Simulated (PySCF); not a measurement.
# C4H12Si: NMR shieldings, part 2 of 2

PySCF 2.14.0. Atoms count from 0. Earlier steps stand in the parts before.

## 6. NMR shieldings: PBE0/x2c-SVPall-2c Si:us-x2c-SVPall-2c in water, spin-free

The job: settings as JSON, then the geometry in Å.

```
{"job": {"xc": "PBE0", "basis": {"default": "x2c-SVPall-2c", "Si": "us-x2c-SVPall-2c"}, "rel": "sf", "solvent": "water", "kind": "hnmr"}, "charge": 0, "multiplicity": 1}
C     -0.714901    -0.887107    -1.500911
Si    -0.002132     0.000242     0.000954
C      0.283245     1.814818    -0.420291
C     -1.209235    -0.128727     1.441804
C      1.636680    -0.796252     0.481509
H     -1.673906    -0.442947    -1.811461
H     -0.890303    -1.953260    -1.285280
H     -0.024002    -0.827997    -2.357269
H      0.699164     2.364066     0.439312
H     -0.658314     2.307274    -0.711795
H      0.989724     1.919225    -1.259404
H     -2.179362     0.329657     1.191324
H     -1.395322    -1.180289     1.713161
H     -0.817590     0.383590     2.335218
H      1.504773    -1.860489     0.734374
H      2.366016    -0.735022    -0.342152
H      2.078485    -0.295802     1.358127
```

Level: PBE0/x2c-SVPall-2c Si:us-x2c-SVPall-2c GIAO NMR shielding, spin-free X2C, Gaussian nuclei, IEF-PCM water.

The program printed:

```text
spin-free SCF
coarse grid: 13408 points
cycle   1  E = -449.2071505929  dE = -4.020e-02  |g| = 5.218e-01  |ddm| = 3.696e+00
cycle   2  E = -449.1987122380  dE =  8.438e-03  |g| = 5.513e-01  |ddm| = 1.054e+00
cycle   3  E = -449.2803892003  dE = -8.168e-02  |g| = 6.468e-03  |ddm| = 5.305e-01
cycle   4  E = -449.2804025935  dE = -1.339e-05  |g| = 3.284e-03  |ddm| = 1.723e-02
cycle   5  E = -449.2804051911  dE = -2.598e-06  |g| = 3.331e-04  |ddm| = 4.406e-03
final grid: 121224 points
cycle   6  E = -449.3415458372  dE = -7.087e-05  |g| = 8.511e-03  |ddm| = 2.270e-02
cycle   7  E = -449.3415434509  dE =  2.386e-06  |g| = 8.594e-03  |ddm| = 1.476e-02
cycle   8  E = -449.3415621832  dE = -1.873e-05  |g| = 3.358e-04  |ddm| = 7.954e-03
cycle   9  E = -449.3415622067  dE = -2.341e-08  |g| = 8.729e-05  |ddm| = 3.716e-04
cycle  10  E = -449.3415622076  dE = -9.048e-10  |g| = 1.244e-05  |ddm| = 8.193e-05
converged SCF energy = -449.3415622076
check of the scalar solution
cycle   1  E = -449.3415622076  dE = -4.493e+02  |FDS-SDF| = 1.244e-05
cycle   2  E = -449.3415622076  dE = -1.137e-11  |FDS-SDF| = 1.001e-05
converged, E = -449.3415622076

Field gradients (au) and densities at the nuclei (bohr^-3)
atom        Vxx        Vyy        Vzz        centre      nuclear mean
  0 C      0.0541     0.0545    -0.1086        113.902        113.902
  1 Si     0.0000     0.0010    -0.0010       1648.605       1648.592
  2 C      0.0542     0.0545    -0.1087        113.902        113.902
  3 C      0.0542     0.0543    -0.1085        113.902        113.902
  4 C      0.0541     0.0543    -0.1085        113.902        113.902
  5 H     -0.1492    -0.1566     0.3058          0.361          0.361
  6 H     -0.1490    -0.1563     0.3053          0.361          0.361
  7 H     -0.1489    -0.1562     0.3051          0.361          0.361
  8 H     -0.1491    -0.1565     0.3056          0.361          0.361
  9 H     -0.1490    -0.1563     0.3052          0.361          0.361
 10 H     -0.1489    -0.1562     0.3051          0.361          0.361
 11 H     -0.1490    -0.1563     0.3053          0.361          0.361
 12 H     -0.1490    -0.1562     0.3052          0.361          0.361
 13 H     -0.1490    -0.1562     0.3052          0.361          0.361
 14 H     -0.1490    -0.1563     0.3053          0.361          0.361
 15 H     -0.1490    -0.1562     0.3052          0.361          0.361
 16 H     -0.1490    -0.1562     0.3052          0.361          0.361

Core orbital energies (eV)
atom   shell        mean    spread
  1 Si 1s        -1805.110   0.000
  1 Si 2s         -144.641   0.000
  1 Si 3s          -18.302   0.000
  1 Si 2p          -98.637   0.000

Shielding tensors (ppm)
atom      isotropic    diamagn.    paramagn.     s11        s22        s33       span
  0 C       194.33      248.93      -54.60     191.77     191.84     199.39       7.62
  1 Si      353.41      885.78     -532.36     353.29     353.34     353.61       0.32
  2 C       194.30      248.93      -54.62     191.74     191.79     199.38       7.65
  3 C       194.36      248.88      -54.52     191.80     191.84     199.44       7.64
  4 C       194.32      248.91      -54.58     191.71     191.82     199.44       7.73
  5 H        31.28       30.76        0.52      27.27      28.65      37.93      10.67
  6 H        31.28       30.76        0.52      27.27      28.67      37.92      10.65
  7 H        31.29       30.77        0.51      27.27      28.69      37.90      10.63
  8 H        31.29       30.77        0.52      27.27      28.66      37.93      10.66
  9 H        31.28       30.76        0.52      27.27      28.67      37.92      10.65
 10 H        31.29       30.77        0.51      27.27      28.68      37.91      10.63
 11 H        31.28       30.75        0.54      27.26      28.66      37.93      10.66
 12 H        31.28       30.75        0.53      27.27      28.66      37.93      10.66
 13 H        31.29       30.76        0.53      27.27      28.67      37.92      10.65
 14 H        31.28       30.76        0.52      27.27      28.66      37.93      10.66
 15 H        31.29       30.77        0.52      27.27      28.67      37.92      10.65
 16 H        31.29       30.77        0.52      27.27      28.67      37.92      10.65
```

Wall time 29 s (1 thread of Arm Neoverse V1, shared host); peak memory 1.1 GiB.

## 7. NMR shieldings: PBE0/x2c-SVPall-2c Si:us-x2c-SVPall-2c in dichloromethane, spin–orbit

Settings changed since step 6:

```diff
@@ -1,2 +1,2 @@
-{"job": {"xc": "PBE0", "basis": {"default": "x2c-SVPall-2c", "Si": "us-x2c-SVPall-2c"}, "rel": "sf", "solvent": "water", "kind": "hnmr"}, "charge": 0, "multiplicity": 1}
+{"job": {"xc": "PBE0", "basis": {"default": "x2c-SVPall-2c", "Si": "us-x2c-SVPall-2c"}, "rel": "so", "solvent": "dichloromethane", "kind": "hnmr"}, "charge": 0, "multiplicity": 1}
 C     -0.714901    -0.887107    -1.500911
```

Level: PBE0/x2c-SVPall-2c Si:us-x2c-SVPall-2c GIAO NMR shielding, X2C with spin-orbit coupling, screened-nuclear two-electron part, Gaussian nuclei, IEF-PCM dichloromethane.

The program printed:

```text
spin-free SCF
coarse grid: 13408 points
cycle   1  E = -449.2065710340  dE = -3.967e-02  |g| = 5.227e-01  |ddm| = 3.696e+00
cycle   2  E = -449.1975563301  dE =  9.015e-03  |g| = 5.542e-01  |ddm| = 1.061e+00
cycle   3  E = -449.2801331430  dE = -8.258e-02  |g| = 6.899e-03  |ddm| = 5.347e-01
cycle   4  E = -449.2801469676  dE = -1.382e-05  |g| = 3.998e-03  |ddm| = 1.830e-02
cycle   5  E = -449.2801509243  dE = -3.957e-06  |g| = 2.872e-04  |ddm| = 5.220e-03
final grid: 121224 points
cycle   6  E = -449.3412941319  dE = -7.080e-05  |g| = 8.520e-03  |ddm| = 2.270e-02
cycle   7  E = -449.3412916471  dE =  2.485e-06  |g| = 8.621e-03  |ddm| = 1.479e-02
cycle   8  E = -449.3413104926  dE = -1.885e-05  |g| = 3.433e-04  |ddm| = 7.987e-03
cycle   9  E = -449.3413105169  dE = -2.424e-08  |g| = 9.383e-05  |ddm| = 3.880e-04
cycle  10  E = -449.3413105180  dE = -1.135e-09  |g| = 1.383e-05  |ddm| = 9.315e-05
converged SCF energy = -449.3413105180
two-component SCF
cycle   1  E = -449.3411987181  dE = -4.493e+02  |FDS-SDF| = 4.676e-02
cycle   2  E = -449.3413412833  dE = -1.426e-04  |FDS-SDF| = 3.095e-03
cycle   3  E = -449.3413421478  dE = -8.645e-07  |FDS-SDF| = 8.570e-05
cycle   4  E = -449.3413421540  dE = -6.110e-09  |FDS-SDF| = 1.451e-05
converged, E = -449.3413421540

Field gradients (au) and densities at the nuclei (bohr^-3)
atom        Vxx        Vyy        Vzz        centre      nuclear mean
  0 C      0.0543     0.0547    -0.1090        113.902        113.902
  1 Si     0.0000     0.0010    -0.0011       1648.604       1648.592
  2 C      0.0544     0.0547    -0.1091        113.902        113.902
  3 C      0.0544     0.0545    -0.1089        113.902        113.902
  4 C      0.0543     0.0545    -0.1089        113.902        113.902
  5 H     -0.1492    -0.1566     0.3058          0.361          0.361
  6 H     -0.1490    -0.1563     0.3053          0.361          0.361
  7 H     -0.1489    -0.1562     0.3051          0.361          0.361
  8 H     -0.1491    -0.1565     0.3056          0.361          0.361
  9 H     -0.1490    -0.1563     0.3053          0.361          0.361
 10 H     -0.1489    -0.1562     0.3052          0.361          0.361
 11 H     -0.1490    -0.1563     0.3053          0.361          0.361
 12 H     -0.1490    -0.1563     0.3052          0.361          0.361
 13 H     -0.1490    -0.1562     0.3052          0.361          0.361
 14 H     -0.1490    -0.1563     0.3053          0.361          0.361
 15 H     -0.1490    -0.1562     0.3052          0.361          0.361
 16 H     -0.1490    -0.1562     0.3052          0.361          0.361

Core orbital energies (eV)
atom   shell        mean    spread
  1 Si 1s        -1805.117   0.000
  1 Si 2s         -144.649   0.000
  1 Si 3s          -18.312   0.000
  1 Si 2p1/2       -99.066   0.000
  1 Si 2p3/2       -98.434   0.000

Shielding tensors (ppm)
atom      isotropic    diamagn.    paramagn.     s11        s22        s33       span
  0 C       194.17      248.38      -54.20     191.69     191.76     199.07       7.38
  1 Si      367.38      875.43     -508.06     367.25     367.30     367.57       0.32
  2 C       194.15      248.38      -54.23     191.66     191.71     199.07       7.41
  3 C       194.20      248.33      -54.13     191.72     191.76     199.12       7.40
  4 C       194.17      248.35      -54.19     191.63     191.75     199.12       7.49
  5 H        31.29       30.76        0.53      27.28      28.66      37.93      10.65
  6 H        31.29       30.76        0.53      27.28      28.68      37.91      10.63
  7 H        31.29       30.77        0.52      27.28      28.70      37.90      10.61
  8 H        31.29       30.76        0.53      27.28      28.67      37.92      10.64
  9 H        31.29       30.76        0.53      27.28      28.68      37.91      10.63
 10 H        31.29       30.77        0.52      27.29      28.70      37.90      10.61
 11 H        31.29       30.75        0.54      27.27      28.67      37.92      10.64
 12 H        31.29       30.75        0.54      27.28      28.68      37.92      10.64
 13 H        31.29       30.75        0.54      27.28      28.69      37.91      10.63
 14 H        31.29       30.76        0.53      27.28      28.67      37.92      10.64
 15 H        31.29       30.77        0.53      27.28      28.68      37.92      10.63
 16 H        31.29       30.76        0.53      27.28      28.69      37.91      10.63
```

It took 52 s on 1 thread of Arm Neoverse V1, shared host; peak memory 1.2 GiB.

In short:

```csv
quantity,value
energy from spin-orbit coupling,0.0000 Eh
```

## 8. NMR shieldings: PBE0/x2c-SVPall-2c Si:us-x2c-SVPall-2c in dichloromethane, spin-free

Settings changed since step 7:

```diff
@@ -1,2 +1,2 @@
-{"job": {"xc": "PBE0", "basis": {"default": "x2c-SVPall-2c", "Si": "us-x2c-SVPall-2c"}, "rel": "so", "solvent": "dichloromethane", "kind": "hnmr"}, "charge": 0, "multiplicity": 1}
+{"job": {"xc": "PBE0", "basis": {"default": "x2c-SVPall-2c", "Si": "us-x2c-SVPall-2c"}, "rel": "sf", "solvent": "dichloromethane", "kind": "hnmr"}, "charge": 0, "multiplicity": 1}
 C     -0.714901    -0.887107    -1.500911
```

With the program's defaults for keys left out, this is: PBE0/x2c-SVPall-2c Si:us-x2c-SVPall-2c GIAO NMR shielding, spin-free X2C, Gaussian nuclei, IEF-PCM dichloromethane.

The program printed:

```text
spin-free SCF
coarse grid: 13408 points
cycle   1  E = -449.2065710340  dE = -3.967e-02  |g| = 5.227e-01  |ddm| = 3.696e+00
cycle   2  E = -449.1975563301  dE =  9.015e-03  |g| = 5.542e-01  |ddm| = 1.061e+00
cycle   3  E = -449.2801331430  dE = -8.258e-02  |g| = 6.899e-03  |ddm| = 5.347e-01
cycle   4  E = -449.2801469676  dE = -1.382e-05  |g| = 3.998e-03  |ddm| = 1.830e-02
cycle   5  E = -449.2801509243  dE = -3.957e-06  |g| = 2.872e-04  |ddm| = 5.220e-03
final grid: 121224 points
cycle   6  E = -449.3412941319  dE = -7.080e-05  |g| = 8.520e-03  |ddm| = 2.270e-02
cycle   7  E = -449.3412916471  dE =  2.485e-06  |g| = 8.621e-03  |ddm| = 1.479e-02
cycle   8  E = -449.3413104926  dE = -1.885e-05  |g| = 3.433e-04  |ddm| = 7.987e-03
cycle   9  E = -449.3413105169  dE = -2.424e-08  |g| = 9.383e-05  |ddm| = 3.880e-04
cycle  10  E = -449.3413105180  dE = -1.135e-09  |g| = 1.383e-05  |ddm| = 9.315e-05
converged SCF energy = -449.3413105180
check of the scalar solution
cycle   1  E = -449.3413105180  dE = -4.493e+02  |FDS-SDF| = 1.383e-05
cycle   2  E = -449.3413105180  dE = -2.433e-11  |FDS-SDF| = 1.100e-05
converged, E = -449.3413105180

Field gradients (au) and densities at the nuclei (bohr^-3)
atom        Vxx        Vyy        Vzz        centre      nuclear mean
  0 C      0.0543     0.0547    -0.1090        113.902        113.902
  1 Si     0.0000     0.0010    -0.0010       1648.605       1648.593
  2 C      0.0544     0.0547    -0.1091        113.902        113.902
  3 C      0.0544     0.0545    -0.1089        113.902        113.902
  4 C      0.0543     0.0545    -0.1089        113.902        113.902
  5 H     -0.1492    -0.1566     0.3058          0.361          0.361
  6 H     -0.1490    -0.1563     0.3053          0.361          0.361
  7 H     -0.1489    -0.1562     0.3051          0.361          0.361
  8 H     -0.1491    -0.1565     0.3056          0.361          0.361
  9 H     -0.1490    -0.1563     0.3053          0.361          0.361
 10 H     -0.1489    -0.1562     0.3052          0.361          0.361
 11 H     -0.1490    -0.1563     0.3053          0.361          0.361
 12 H     -0.1490    -0.1563     0.3052          0.361          0.361
 13 H     -0.1490    -0.1562     0.3052          0.361          0.361
 14 H     -0.1490    -0.1563     0.3053          0.361          0.361
 15 H     -0.1490    -0.1562     0.3052          0.361          0.361
 16 H     -0.1490    -0.1562     0.3052          0.361          0.361

Core orbital energies (eV)
atom   shell        mean    spread
  1 Si 1s        -1805.117   0.000
  1 Si 2s         -144.649   0.000
  1 Si 3s          -18.311   0.000
  1 Si 2p          -98.644   0.000

Shielding tensors (ppm)
atom      isotropic    diamagn.    paramagn.     s11        s22        s33       span
  0 C       194.17      248.87      -54.70     191.62     191.68     199.21       7.59
  1 Si      353.43      885.78     -532.35     353.31     353.36     353.62       0.32
  2 C       194.14      248.87      -54.73     191.59     191.64     199.20       7.61
  3 C       194.20      248.82      -54.62     191.65     191.69     199.25       7.61
  4 C       194.16      248.85      -54.68     191.56     191.67     199.25       7.70
  5 H        31.29       30.76        0.53      27.28      28.66      37.93      10.65
  6 H        31.29       30.76        0.53      27.28      28.67      37.91      10.64
  7 H        31.29       30.77        0.52      27.28      28.69      37.90      10.62
  8 H        31.29       30.76        0.53      27.28      28.67      37.92      10.64
  9 H        31.29       30.76        0.53      27.28      28.67      37.91      10.63
 10 H        31.29       30.77        0.52      27.29      28.69      37.90      10.62
 11 H        31.29       30.74        0.54      27.28      28.67      37.92      10.64
 12 H        31.29       30.75        0.54      27.28      28.67      37.92      10.64
 13 H        31.29       30.75        0.54      27.28      28.68      37.92      10.64
 14 H        31.29       30.76        0.53      27.28      28.66      37.92      10.64
 15 H        31.29       30.76        0.53      27.28      28.67      37.92      10.64
 16 H        31.29       30.76        0.53      27.28      28.68      37.91      10.63
```

Run time: 29 s. Hardware: 1 thread of Arm Neoverse V1, shared host; peak memory 1.1 GiB.

## 9. Shieldings side by side

```csv
run,Si1,C4,C0,C2,C3,H15,H11,time
"step 3, PBE0/x2c-SVPall-2c Si:us-x2c-SVPall-2c, spin–orbit",367.5,193.3,193.3,193.3,193.4,31.3,31.3,61 s
"step 4, PBE0/x2c-SVPall-2c Si:us-x2c-SVPall-2c, spin-free",353.5,193.3,193.3,193.3,193.4,31.3,31.3,33 s
"step 5, PBE0/x2c-SVPall-2c Si:us-x2c-SVPall-2c in water, spin–orbit",367.4,194.3,194.3,194.3,194.4,31.3,31.3,60 s
"step 6, PBE0/x2c-SVPall-2c Si:us-x2c-SVPall-2c in water, spin-free",353.4,194.3,194.3,194.3,194.4,31.3,31.3,29 s
"step 7, PBE0/x2c-SVPall-2c Si:us-x2c-SVPall-2c in dichloromethane, spin–orbit",367.4,194.2,194.2,194.1,194.2,31.3,31.3,52 s
"step 8, PBE0/x2c-SVPall-2c Si:us-x2c-SVPall-2c in dichloromethane, spin-free",353.4,194.2,194.2,194.1,194.2,31.3,31.3,29 s
```

## 10. What came out

What follows sums up all 2 parts.

| quantity | value |
| --- | --- |
| point group | Td |
| rotational constants (main isotopes) | 3.08, 3.08, 3.08 GHz |
| energy from spin-orbit coupling (step 3, PBE0/x2c-SVPall-2c Si:us-x2c-SVPall-2c, spin–orbit) | 0.0000 Eh |
| shieldings (step 3, PBE0/x2c-SVPall-2c Si:us-x2c-SVPall-2c, spin–orbit) | C0 193.3, Si1 367.5, C2 193.3, C3 193.4, C4 193.3 ppm |
| surface potential, least and greatest | -0.26 V and 0.53 V |
| shieldings (step 4, PBE0/x2c-SVPall-2c Si:us-x2c-SVPall-2c, spin-free) | C0 193.3, Si1 353.5, C2 193.3, C3 193.4, C4 193.3 ppm |
| energy from spin-orbit coupling (step 5, PBE0/x2c-SVPall-2c Si:us-x2c-SVPall-2c in water, spin–orbit) | 0.0000 Eh |
| shieldings (step 5, PBE0/x2c-SVPall-2c Si:us-x2c-SVPall-2c in water, spin–orbit) | C0 194.3, Si1 367.4, C2 194.3, C3 194.4, C4 194.3 ppm |
| shieldings (step 6, PBE0/x2c-SVPall-2c Si:us-x2c-SVPall-2c in water, spin-free) | C0 194.3, Si1 353.4, C2 194.3, C3 194.4, C4 194.3 ppm |
| energy from spin-orbit coupling (step 7, PBE0/x2c-SVPall-2c Si:us-x2c-SVPall-2c in dichloromethane, spin–orbit) | 0.0000 Eh |
| shieldings (step 7, PBE0/x2c-SVPall-2c Si:us-x2c-SVPall-2c in dichloromethane, spin–orbit) | C0 194.2, Si1 367.4, C2 194.1, C3 194.2, C4 194.2 ppm |
| shieldings (step 8, PBE0/x2c-SVPall-2c Si:us-x2c-SVPall-2c in dichloromethane, spin-free) | C0 194.2, Si1 353.4, C2 194.1, C3 194.2, C4 194.2 ppm |

What this shows: Over 9 steps the energy fell by 0.143 eV; of the close pairs, C0–H6 changed most, 1.063 to 1.102 Å. Si1 moves most between the runs, by 14 ppm; the labels say what changes from run to run.
